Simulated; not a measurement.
# Lu: structure and electronic structure

What cell, bands and charges does Lu have, and do the methods agree? Methods of the runs shown: PAW, LAPW and crystal datasets. Its runs: relaxed (PAW); the reference run (LAPW, PAW and crystal datasets).

Method: DFT LDA, with the methods named in each step.

**1. The structure to begin with**

Symmetry: P6_3/mmc, No. 194, hexagonal system. The conventional cell has a = 3.503 Å, b = 3.503 Å, c = 5.551 Å, α = 90.00°, β = 90.00°, γ = 120.00°. Around Lu (site symmetry -6m2) lie 12 Lu at 3.43 to 3.50 Å.

As a file:

```xyz
2
Lattice="3.5031 0.0000 0.0000 -1.7515 3.0338 0.0000 0.0000 0.0000 5.5509" Properties=species:S:1:pos:R:3 pbc="T T T"
Lu    0.0000    2.0225    1.3877
Lu    1.7516    1.0113    4.1632
```

Atoms are numbered in the order of the input: Lu1, Lu2.

**2. Relaxed, PAW**

The input, input.yaml:

```yaml
crystal:
  lattice:
    - [3.5031, 0.0, 0.0]
    - [-1.75155, 3.033773592, 0.0]
    - [0.0, 0.0, 5.5509]
  atoms:
    - { symbol: Lu, position: [0.3333333333, 0.6666666667, 0.25] }
    - { symbol: Lu, position: [0.6666666667, 0.3333333333, 0.75] }
kpoints:
  mp_grid: { grid: [17, 17, 9] }
scf:
  occupations: { method: fermi_dirac, width: 0.05 }
hamiltonian:
  xc: lda
  pseudopotentials: { kind: paw }
output:
  forces: true
  stress: true
relax:
  f_tol: 0.003
  max_steps: 80
  cell: {}
```

Run with:

```bash
> dft run input.yaml --threads 1 --pin off --max-ram 3072MiB --backend cpu --events-out ev --progress --plain --runs-dir out
```

After this run come: The relaxed cell, LAPW; The relaxed cell, PAW; The relaxed cell, crystal datasets.

**Question.** What will these runs give? Wanted: volume, relaxed; gap.

The runs gave:

```
             quantity                     value
volume, relaxed (PAW)  26.012 Å³/atom, P6_3/mmc
           gap (LAPW)                      none
```

**Reading.** Relaxing changes the volume by -11.8 %, to 26.01 Å³/atom. There is no gap at this level; the crystal is a metal here. In pressure, PAW differs from LAPW by less than 0.01 GPa. Spin-orbit coupling is left out, though the cell holds Lu; in elements this heavy it can shift bands and gaps by tenths of an eV.

**Sources of the measured values.**

The values below are compiled ones from reference works and refer to bulk metal. The hcp phase is the stable form of lutetium at ambient pressure.

At 297 K the lattice constants are a = 3.5052 Å and c = 5.5494 Å [1], so the axial ratio lies below the ideal value for close-packed spheres. Thermal expansion, much stronger along c than along a, and zero-point motion make this cell larger than a static one, by roughly 0.3 % in mean length.

The density is given as 9.842 g/cm³ [3], as 9.84 g/cm³ [4], and as 9.842 g/cm³ at 20 °C [5]. These figures differ only in rounding, and they match the density implied by the cell. Because reference works often copy one another, the agreement is not independent confirmation.

The standard entropy at 298 K is 51.0 J/(mol K) [6]. The 4f shell of lutetium is full, so this entropy contains no contribution from disordered 4f moments. The standard enthalpy of sublimation to gaseous atoms is 427.6 kJ/mol [7].

The bulk modulus at room temperature is 47.6 GPa [2].

Lutetium readily dissolves hydrogen, which expands the lattice, so measured values depend on the purity of the metal. The compiled values suit a general comparison with calculation better than a fine test.

Sources

[1] a printed reference work, on crystal structure data of rare earth metals
[2] a printed reference work, on magnetic and structural properties of rare earth metals
[3] a printed reference work, on physical and magnetic constants of rare-earth metals
[4] a printed reference work, on magnetic properties of rare earth metals
[5] a printed reference work, on unit conversions and physical properties of metals
[6] a printed reference work, on thermodynamic properties of rare-earth metals
[7] a printed reference work, on standard thermodynamic properties of inorganic substances

Time and hardware: 4 timed runs behind this (inputs of 2 atoms) took 25 to 86 s of wall time each, on one thread of Arm Neoverse V1. The hosts were shared with other jobs. The program was a development build.
